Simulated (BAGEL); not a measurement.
# GeCl4 (germanium tetrachloride) at B3LYP/cc-pVDZ (density fitting with cc-pvqz-jkfit)

What is the energy change on altering one bond length of GeCl4 (germanium tetrachloride) at B3LYP/cc-pVDZ (density fitting with cc-pvqz-jkfit)? 

The calculation is run with BAGEL 1.2.2.

6 further runs of the same task are left out: 3 that didn't finish, 3 set aside as unsound or not needed. Runs told in other sessions of the task aren't counted.

**What is known from experiment.**

The values below are taken from reference works. For the tetrahedral ($T_d$) molecule in the gas, electron diffraction gives a Ge–Cl bond length of $2.113$ Å [4], and a second compilation of gas-phase structures lists $2.112$ Å [3]; the two entries need not be independent. Vibrational averaging makes such a distance longer than the equilibrium bond length of a static calculation, by a few thousandths of an ångström, which is more than the difference between the entries. The vibrational frequencies of the gas are $396.9$ cm$^{-1}$ for the symmetric stretch $\nu_1$ ($A_1$), $125.0$ cm$^{-1}$ for the bend $\nu_2$ ($E$), $459.1$ cm$^{-1}$ for the antisymmetric stretch $\nu_3$ ($F_2$) and $171.0$ cm$^{-1}$ for the bend $\nu_4$ ($F_2$) [5]. Anharmonicity places the observed stretches a few cm$^{-1}$ below their harmonic values, and each $^{37}$Cl atom in place of $^{35}$Cl lowers $\nu_1$ by roughly 3 cm$^{-1}$, so the decimals are not a fine test of a harmonic calculation for a single isotopologue.

Photoelectron spectroscopy of the gas gives vertical ionisation energies of $12.17 \pm 0.01$ eV for the $1t_1$ orbital, $12.64 \pm 0.02$ eV for $3t_2$, $14.88 \pm 0.01$ eV for $2t_2$ and $18.38 \pm 0.02$ eV for $2a_1$ [1]. These are to be compared with energies of the ion at the geometry of the neutral molecule, not with those of the relaxed ion. The average electric dipole polarizability of the ground state is $15.1 \times 10^{-24}$ cm$^3$ [2]. The standard enthalpy of formation of the gas from the elements is $-118.5$ kcal/mol [6]. The $^{73}$Ge NMR shift is $30.9$ ppm relative to Me$_4$Ge [7], but it is a value for the liquid or a solution, not for the gas, so it includes a medium effect that a calculation on the free molecule leaves out; such a calculation also needs the shielding of that reference compound at the same level of theory.

Sources

[1] a printed reference work, on photoelectron ionization energies of small inorganic molecules
[2] a printed reference work, on average electric dipole polarizabilities of molecules
[3] a printed reference work, on bond lengths and angles of gas-phase molecules
[4] a printed reference work, on gas-phase molecular structures, bond lengths and angles
[5] a printed reference work, on vibrational frequencies of tetrahedral halogeno compounds
[6] a printed reference work, on standard formation enthalpies of inorganic substances
[7] a printed reference work, on NMR chemical shifts of germanium, tin and lead

The runs below aren't set against these values.

## (1) The structure to begin with

GeCl4 has 5 atoms, charge 0, and is taken as a singlet. As SMILES, `[Cl][Ge]([Cl])([Cl])[Cl]`. Geometry: relaxed at PBE0-D4/def2-TZVP.

Bond lengths: Cl1–Ge2 2.116 Å, Ge2–Cl3 2.116 Å, Ge2–Cl4 2.116 Å, Ge2–Cl5 2.116 Å. Angles: Cl1–Ge2–Cl3 109.5°, Cl1–Ge2–Cl4 109.5°, Cl1–Ge2–Cl5 109.5°, Cl3–Ge2–Cl4 109.5°, Cl3–Ge2–Cl5 109.5°, Cl4–Ge2–Cl5 109.5°.

## (2) A single-point energy at B3LYP/cc-pVDZ (density fitting with cc-pvqz-jkfit)

dft.json reads:

```json
{ "bagel" : [

{
  "title" : "molecule",
  "basis" : "cc-pvdz.json",
  "df_basis" : "cc-pvqz-jkfit",
  "angstrom" : true,
  "geometry" : [
    { "atom" : "Cl", "xyz" : [      -0.989190,      -0.081580,       1.868640 ] },
    { "atom" : "Ge", "xyz" : [       0.000090,      -0.000040,       0.000100 ] },
    { "atom" : "Cl", "xyz" : [       1.631480,      -1.347370,       0.005960 ] },
    { "atom" : "Cl", "xyz" : [      -1.351400,      -0.535660,      -1.537220 ] },
    { "atom" : "Cl", "xyz" : [       0.709020,       1.964660,      -0.337480 ] }
  ]
},

{
  "title" : "ks",
  "xc_func" : "b3lyp"
},

{
  "title" : "print",
  "file" : "orbitals.molden",
  "orbitals" : true
}

]}
```

The basis set cc-pVDZ is read from a file made from the Basis Set Exchange's data (not shown).

Started as:

```sh
$ BAGEL_NUM_THREADS=1 BAGEL dft.json > dft.out
```

Standard output:

```text
* using 1 threads per process

  ===============================================================
  ===============================================================

  *** Geometry ***

  { "atom" : "Cl", "xyz" : [     -1.869298,     -0.154164,      3.531218 ] },
  { "atom" : "Ge", "xyz" : [      0.000170,     -0.000076,      0.000189 ] },
  { "atom" : "Cl", "xyz" : [      3.083050,     -2.546160,      0.011263 ] },
  { "atom" : "Cl", "xyz" : [     -2.553776,     -1.012251,     -2.904925 ] },
  { "atom" : "Cl", "xyz" : [      1.339854,      3.712669,     -0.637745 ] },

  Number of auxiliary basis functions:      810

  Since a DF basis is specified, we compute 2- and 3-index integrals:
    o Being stored without compression. Storage requirement is 0.064 GB

  Number of basis functions:       99
  Number of electrons      :      100

    * METHOD: MOLECULE                             0.81

  *** Kohn-Sham DFT ***

    * Removing 10136 points whose weight is below 1.00e-10
    * Grid points: 64394

  === Nuclear Repulsion ===
   809.8010382170

       - DIIS with orbital gradients will be used.

  === KS iteration (b3lyp / cc-pvdz.json) ===
      0      -3871.72165312          0.11987621           0.80
      1      -3810.46429706          0.18922040           0.77
      2      -3873.87034029          0.08712327           0.78
      3      -3911.38630744          0.08131487           0.78
      4      -3862.13894279          0.19943112           0.78
      5      -3874.65741001          0.18910863           0.78
      6      -3874.66184362          0.18885959           0.76
      7      -3865.79379578          0.20475250           0.78
      8      -3903.12586139          0.09382750           0.79
      9      -3915.13909433          0.05400699           0.78
     10      -3917.57170642          0.02064178           0.78
     11      -3917.94659781          0.00720327           0.77
     12      -3918.00514678          0.00439781           0.77
     13      -3918.05184384          0.00051248           0.78
     14      -3918.05222460          0.00016107           0.76
     15      -3918.05224758          0.00001228           0.78
     16      -3918.05224772          0.00000468           0.78
     17      -3918.05224777          0.00000129           0.79
     18      -3918.05224777          0.00000032           0.78
     19      -3918.05224777          0.00000013           0.79
     20      -3918.05224777          0.00000008           0.78
     21      -3918.05224777          0.00000001           0.78
    * SCF iteration converged.

    * Permanent dipole moment:
           (   -0.000223,     0.000053,    -0.000244) a.u.

    * METHOD: KS                                  17.57

    * METHOD: PRINT                                0.02

  ===============================================================
```

Wall time 19 s (1 thread of Arm Neoverse V1, shared host); peak memory 0.45 GiB.

## (3) The distorted shape, same level

dft.json reads:

```json
{ "bagel" : [

{
  "title" : "molecule",
  "basis" : "cc-pvdz.json",
  "df_basis" : "cc-pvqz-jkfit",
  "angstrom" : "true",
  "geometry" : [
    { "atom" : "Cl", "xyz" : [   -1.804919,    0.592113,    1.865710 ] },
    { "atom" : "Ge", "xyz" : [   -0.815639,    0.673653,   -0.002830 ] },
    { "atom" : "Cl", "xyz" : [    1.631480,   -1.347370,    0.005960 ] },
    { "atom" : "Cl", "xyz" : [   -2.167129,    0.138033,   -1.540150 ] },
    { "atom" : "Cl", "xyz" : [   -0.106709,    2.638353,   -0.340410 ] }
  ]
},
{ "title" : "ks", "xc_func" : "b3lyp" },
{ "title" : "print", "file" : "orbitals.molden", "orbitals" : "true" }

]}
```

The basis set cc-pVDZ is read from a file made from the Basis Set Exchange's data (not shown).

Started as:

```sh
$ BAGEL_NUM_THREADS=1 BAGEL dft.json > dft.out
```

Standard output:

```text
* using 1 threads per process

  ===============================================================
  ===============================================================

  *** Geometry ***

  { "atom" : "Cl", "xyz" : [     -3.410803,      1.118931,      3.525681 ] },
  { "atom" : "Ge", "xyz" : [     -1.541334,      1.273020,     -0.005348 ] },
  { "atom" : "Cl", "xyz" : [      3.083050,     -2.546160,      0.011263 ] },
  { "atom" : "Cl", "xyz" : [     -4.095280,      0.260845,     -2.910462 ] },
  { "atom" : "Cl", "xyz" : [     -0.201651,      4.985765,     -0.643282 ] },

  Number of auxiliary basis functions:      810

  Since a DF basis is specified, we compute 2- and 3-index integrals:
    o Being stored without compression. Storage requirement is 0.064 GB

  Number of basis functions:       99
  Number of electrons      :      100

    * METHOD: MOLECULE                             0.82

  *** Kohn-Sham DFT ***

    * Removing 9214 points whose weight is below 1.00e-10
    * Grid points: 65316

  === Nuclear Repulsion ===
   736.8437139308

       - DIIS with orbital gradients will be used.

  === KS iteration (b3lyp / cc-pvdz.json) ===
      0      -3868.69268293          0.12226931           0.78
      1      -3744.52054370          0.14104789           0.78
      2      -3702.08474780          0.10243092           0.77
      3      -3829.21475310          0.15543046           0.78
      4      -3912.91899662          0.05495559           0.77
      5      -3912.04332342          0.04680181           0.78
      6      -3915.13926256          0.03594457           0.79
      7      -3904.46678262          0.08459313           0.79
      8      -3900.58791053          0.05442091           0.79
      9      -3917.29696292          0.01602124           0.78
     10      -3917.76026656          0.00967043           0.79
     11      -3917.94182155          0.00343203           0.79
     12      -3917.95947493          0.00202718           0.79
     13      -3917.96028056          0.00143351           0.80
     14      -3917.96560187          0.00025427           0.79
     15      -3917.96564149          0.00020186           0.81
     16      -3917.96574304          0.00004259           0.82
     17      -3917.96574704          0.00000424           0.83
     18      -3917.96574705          0.00000228           0.82
     19      -3917.96574706          0.00000123           0.82
     20      -3917.96574706          0.00000066           0.84
     21      -3917.96574706          0.00000028           0.83
     22      -3917.96574706          0.00000005           0.83
     23      -3917.96574706          0.00000001           0.82
     24      -3917.96574706          0.00000001           0.82
    * SCF iteration converged.

    * Permanent dipole moment:
           (    1.206504,    -0.996562,     0.004201) a.u.

    * METHOD: KS                                  20.44

    * METHOD: PRINT                                0.02

  ===============================================================
```

It took 22 s on 1 thread of Arm Neoverse V1, shared host; peak memory 0.45 GiB.

## (4) What came out

At B3LYP/cc-pVDZ (density fitting with cc-pvqz-jkfit):

| quantity | value |
| --- | --- |
| first shape: total energy | -3918.05225 Eh |
| first shape: dipole moment | 0.00 D |
| first shape: HOMO energy | -9.25 eV |
| first shape: LUMO energy | -2.50 eV |
| first shape: HOMO–LUMO gap | 6.75 eV |
| distorted shape: total energy | -3917.96575 Eh |
| distorted shape: dipole moment | 3.98 D |
| distorted shape: HOMO energy | -7.77 eV |
| distorted shape: LUMO energy | -5.42 eV |
| distorted shape: HOMO–LUMO gap | 2.35 eV |
| energy change with the Ge2–Cl3 bond stretched from 2.116 to 3.174 Å | 2.354 eV |

What this shows: With the Ge2–Cl3 bond stretched from 2.116 to 3.174 Å the energy rises by 2.35 eV (54 kcal/mol). The first shape isn't relaxed at this level, so the change isn't measured from a minimum. A restricted reference can't describe the breaking bond well at this length.
